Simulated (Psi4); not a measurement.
# One shape, several levels: GeO (SMILES [O]=[Ge])

We compute a comparison of 3 runs (M06-2X/6-311G**, B3LYP/def2-TZVP, MP2/pcSseg-2) of GeO. 

Program for the calculation: Psi4 1.11.

5 further runs of the same task are left out: 3 for a known fault of the program, 2 that didn't finish.

**What is known from experiment.**

Germanium monoxide is a closed-shell diatomic with ten valence electrons, isovalent with CO and SiO, and it has a short, strong and polar multiple bond.

The equilibrium Ge–O distance in the X ¹Σ⁺ ground state, compiled from spectroscopy, is 1.625 Å [2]. Two other reference works give 1.651 Å [3] and 1.650 Å [4] for the gaseous molecule. These are old values, too long by about 0.03 Å, and the shorter distance is the one to set beside a computed equilibrium geometry.

The harmonic wavenumber ωₑ of the ground state is 986.49 cm⁻¹, also a compiled spectroscopic value [2]. The observed stretching fundamental of ⁷⁴Ge¹⁶O in an inert gas matrix is 973 cm⁻¹ [5]. The two are different quantities: anharmonicity lowers the fundamental by roughly 9 cm⁻¹, and the matrix can shift it further. A harmonic calculation therefore belongs beside ωₑ.

For the strength of the bond, reference works give 669 kJ/mol [6] and, in an older compilation, a dissociation energy of 6.89 eV [7]; on a common scale they differ by about 4 kJ/mol. Both are somewhat higher than the later accepted value of roughly 660 kJ/mol. The polarity of the bond appears in a total dipole moment of 3.282 D for the gaseous molecule [1].

The compiled standard entropy of the gas, 219.91 J/(mol K) [8], is an old value, lower than later tables by about 4 J/(mol K).

Sources

[1] a printed reference work, on electric dipole moments of small molecules
[2] a printed reference work, on spectroscopic constants of ground-state diatomic molecules
[3] a printed reference work, on bond energies and lengths of gaseous monoxides
[4] a printed reference work, on bond properties of heteronuclear diatomic molecules
[5] a printed reference work, on vibrational frequencies of diatomic molecules and radicals
[6] a printed reference work, on melting points, boiling points and bond dissociation energies
[7] a printed reference work, on electron affinities and diatomic molecule dissociation energies
[8] a printed reference work, on germanium electrode potentials and thermodynamic data

The runs below aren't set against these values.

**1. The structure to begin with**

The species is GeO (2 atoms), meant as a singlet with charge 0. SMILES: `[O]=[Ge]`. Geometry: a GFN2-xTB relaxation, a rough one for these elements and not checked as a minimum.

Bond lengths: O1–Ge2 1.576 Å.

**2. The energy at M06-2X/6-311G(d,p) (run 1)**

File calc.py:

```python
import psi4

psi4.set_memory(1600000000)
psi4.set_num_threads(1)
psi4.set_output_file('psi4.out', False)

mol = psi4.geometry("""
0 1
O      0.00000000     0.00000000     0.00000000
Ge     0.00000000     0.00000000     2.97913434
units bohr
symmetry c1
""")

psi4.set_options({
    'basis': '6-311G**',
    'puream': True,
    'e_convergence': 1e-09,
    'd_convergence': 1e-08,
    'scf_type': 'pk',
    'dft_radial_points': 99,
    'dft_spherical_points': 590,
})

E, wfn = psi4.energy("m06-2x", return_wfn=True)
psi4.oeprop(wfn, "WIBERG_LOWDIN_INDICES", "MAYER_INDICES", "MULLIKEN_CHARGES", title="M06-2X")
print(f'm06-2x energy: {E:.10f} Eh')
```

Launch:

```console
$ python calc.py
```

psi4.out:

```text
[...]
  Running in c1 symmetry.
[...]
  Nuclear repulsion =   85.931002359564630
[...]
  Multiplicity = 1
[...]
  Nalpha       = 20
  Nbeta        = 20
[...]
    Number of basis functions: 62
[...]
   @RKS iter   1: -2150.89768570748038   -2.71458e+00   5.01877e-02 ADIIS/DIIS
[...]
   @RKS iter  12: -2152.17892025713809   -4.54747e-13   1.18853e-09 DIIS
[...]
    Orbital Energies [Eh]
    ---------------------
    Doubly Occupied:
       1A   -401.011786     2A    -50.538992     3A    -45.066939
       4A    -45.066939     5A    -45.063178     6A    -19.596381
       7A     -6.519271     8A     -4.685689     9A     -4.685689
      10A     -4.676434    11A     -1.424149    12A     -1.421384
      13A     -1.421383    14A     -1.413055    15A     -1.413055
      16A     -1.035754    17A     -0.511861    18A     -0.381718
      19A     -0.381718    20A     -0.357805
[...]
  @RKS Final Energy: -2152.17892025713809
   => Energetics <=
    Nuclear Repulsion Energy =             85.9310023595646300
    One-Electron Energy =               -3170.1379511723966971
    Two-Electron Energy =                 973.4408777883377297
    DFT Exchange-Correlation Energy =     -41.4128492326436799
    Empirical Dispersion Energy =           0.0000000000000000
    VV10 Nonlocal Energy =                  0.0000000000000000
    Total Energy =                      -2152.1789202571380883
[...]
 Multipole Moments:
 ------------------------------------------------------------------------------------
     Multipole            Electronic (a.u.)      Nuclear  (a.u.)        Total (a.u.)
 ------------------------------------------------------------------------------------
 L = 1.  Multiply by 2.5417464519 to convert [e a0] to [Debye]
 Dipole X            :          0.0000000            0.0000000            0.0000000
 Dipole Y            :         -0.0000000            0.0000000           -0.0000000
 Dipole Z            :          3.9248101           -2.6350897            1.2897204
 Magnitude           :                                                    1.2897204
[...]
  Mulliken Charges: (a.u.)
   Center  Symbol    Alpha    Beta     Spin     Total
       1     O     4.31637  4.31637  0.00000 -0.63274
       2    GE    15.68363 15.68363  0.00000  0.63274
   Total alpha = 20.00000, Total beta = 20.00000, Total charge = -0.00000
  Mayer Bond Indices:
[...]
```

The script printed:

```text
m06-2x energy: -2152.1789202571 Eh
```

It took 9.3 s on 1 thread of Intel Xeon Platinum 8259CL at 2.50GHz (Skylake/Cascade Lake), shared host; peak memory 0.63 GiB.

**3. Energy and gradient at B3LYP/def2-TZVP (run 2)**

File input.dat:

```
memory 1600 MB

molecule {
  0 1
  O      0.000000     0.000000     0.000000
  Ge     0.000000     0.000000     1.576490
  symmetry c1
  no_reorient
  no_com
}

set {
  reference rks
  puream true
  e_convergence 1e-09
  d_convergence 1e-08
  scf_type pk
  dft_radial_points 99
  dft_spherical_points 590
}

energy_value, wavefunction = gradient("b3lyp/def2-TZVP", return_wfn=True)
```

Launch:

```console
$ psi4 -n 1 input.dat output.dat
```

output.dat:

```text
[...]
  Running in c1 symmetry.
[...]
  Nuclear repulsion =   85.931002373323025
[...]
  Multiplicity = 1
[...]
  Nalpha       = 20
  Nbeta        = 20
[...]
    Number of basis functions: 79
[...]
   @RKS iter   1: -2150.97467411393882   -2.21387e+00   3.73933e-02 ADIIS/DIIS
[...]
   @RKS iter  11: -2152.30782947063381   -1.36424e-11   4.79563e-09 DIIS
[...]
    Orbital Energies [Eh]
    ---------------------
    Doubly Occupied:
       1A   -398.756647     2A    -49.799069     3A    -44.320923
       4A    -44.320923     5A    -44.316544     6A    -19.113919
       7A     -6.235613     8A     -4.409920     9A     -4.409920
      10A     -4.399695    11A     -1.239937    12A     -1.233716
      13A     -1.233716    14A     -1.226122    15A     -1.226122
      16A     -0.921454    17A     -0.458462    18A     -0.324876
      19A     -0.324876    20A     -0.303724
[...]
  @RKS Final Energy: -2152.30782947063381
   => Energetics <=
    Nuclear Repulsion Energy =             85.9310023733230253
    One-Electron Energy =               -3169.6500678597117258
    Two-Electron Energy =                1001.9674502460700296
    DFT Exchange-Correlation Energy =     -70.5562142303153337
    Empirical Dispersion Energy =           0.0000000000000000
    VV10 Nonlocal Energy =                  0.0000000000000000
    Total Energy =                      -2152.3078294706338056
[...]
 Multipole Moments:
 ------------------------------------------------------------------------------------
     Multipole            Electronic (a.u.)      Nuclear  (a.u.)        Total (a.u.)
 ------------------------------------------------------------------------------------
 L = 1.  Multiply by 2.5417464519 to convert [e a0] to [Debye]
 Dipole X            :          0.0000000            0.0000000            0.0000000
 Dipole Y            :          0.0000000            0.0000000            0.0000000
 Dipole Z            :        -94.0810600           95.3322989            1.2512388
 Magnitude           :                                                    1.2512388
[...]
  -Total Gradient:
     Atom            X                  Y                   Z
    ------   -----------------  -----------------  -----------------
       1        0.000000000000    -0.000000000000     0.061563913526
       2        0.000000000001    -0.000000000001    -0.061560811858
[...]
```

It took 13 s on 1 thread of Intel Xeon Platinum 8259CL at 2.50GHz (Skylake/Cascade Lake), shared host; peak memory 0.53 GiB.

**4. The energy at MP2/pcSseg-2 (Cholesky decomposition, density fitting for correlation) (run 3)**

File run_ase.py:

```python
import numpy as np
from ase.calculators.psi4 import Psi4
from ase import Atoms

a = Atoms(['O', 'Ge'], positions=[
    [0.000000, 0.000000, 0.000000],
    [0.000000, 0.000000, 1.576490],
])
calc = Psi4(atoms=a, method='mp2', basis='pcSseg-2', memory='1600MB', num_threads=1, charge=0, multiplicity=1, label='geo', reference='rhf')
calc.psi4.set_options({'scf_type': 'cd', 'freeze_core': True, 'mp2_type': 'df', 'diis_max_vecs': 15, 'df_scf_guess': False})
a.calc = calc

print(f'energy: {a.get_potential_energy():.6f} eV')
```

Launch:

```console
$ python run_ase.py
```

geo.dat:

```text
[...]
  Running in c1 symmetry.
[...]
  Nuclear repulsion =   85.931002373323025
[...]
  Multiplicity = 1
[...]
  Nalpha       = 20
  Nbeta        = 20
[...]
    Number of basis functions: 99
[...]
   @RHF iter   1: -2149.12319503516255   -3.48324e+00   3.17530e-02 DIIS/ADIIS
[...]
   @RHF iter  11: -2150.27131950430612   -2.45564e-11   6.52273e-09 DIIS
[...]
    Orbital Energies [Eh]
    ---------------------
    Doubly Occupied:
       1A   -405.221423     2A    -52.123264     3A    -46.214556
       4A    -46.214553     5A    -46.211167     6A    -20.522324
       7A     -7.204537     8A     -5.179660     9A     -5.179660
      10A     -5.171950    11A     -1.660690    12A     -1.658144
      13A     -1.658144    14A     -1.649529    15A     -1.649525
      16A     -1.234369    17A     -0.610481    18A     -0.457969
      19A     -0.457969    20A     -0.424465
[...]
  @RHF Final Energy: -2150.27131950430612
   => Energetics <=
    Nuclear Repulsion Energy =             85.9310023733230253
    One-Electron Energy =               -3170.9958875136176175
    Two-Electron Energy =                 934.7935656359888981
    Total Energy =                      -2150.2713195043061205
[...]
 Multipole Moments:
 ------------------------------------------------------------------------------------
     Multipole            Electronic (a.u.)      Nuclear  (a.u.)        Total (a.u.)
 ------------------------------------------------------------------------------------
 L = 1.  Multiply by 2.5417464519 to convert [e a0] to [Debye]
 Dipole X            :          0.0000000            0.0000000            0.0000000
 Dipole Y            :         -0.0000000            0.0000000           -0.0000000
 Dipole Z            :          4.1975526           -2.6350897            1.5624629
 Magnitude           :                                                    1.5624629
[...]
```

The script printed:

```text
energy: -58526.415784 eV
```

Run time: 7.5 s. Hardware: 1 thread of Intel Xeon Platinum 8259CL at 2.50GHz (Skylake/Cascade Lake), shared host; peak memory 0.34 GiB.

**5. The series**

| run | level | task | properties | energy (Eh) | dipole moment (D) | HOMO energy (eV) | LUMO energy (eV) | wall time |
| --- | --- | --- | --- | --- | --- | --- | --- | --- |
| 1 | M06-2X/6-311G** | energy | (wiberg, mayer, mulliken) | -2152.178920 | 3.28 | -9.74 | -0.84 | 9.3 s |
| 2 | B3LYP/def2-TZVP | gradient | – | -2152.307829 | 3.18 | -8.26 | -2.11 | 13 s |
| 3 | MP2/pcSseg-2 (Cholesky decomposition, density fitting for correlation) | energy | – | -2150.806127 | – | -11.55 | 0.88 | 7.5 s |

**6. What came out**

| quantity | value |
| --- | --- |
| run 3: total energy | -2150.80613 Eh |
| run 3: HOMO energy (Hartree–Fock orbitals) | -11.55 eV |
| run 3: LUMO energy (Hartree–Fock orbitals) | 0.88 eV |
| run 3: HOMO–LUMO gap (Hartree–Fock orbitals) | 12.43 eV |
| run 3: correlation energy (10 core orbitals frozen) | -534.8 mEh |

**Reading.** Totals of different functionals can't be ranked against each other. All runs together took 30 s, the longest 13 s.
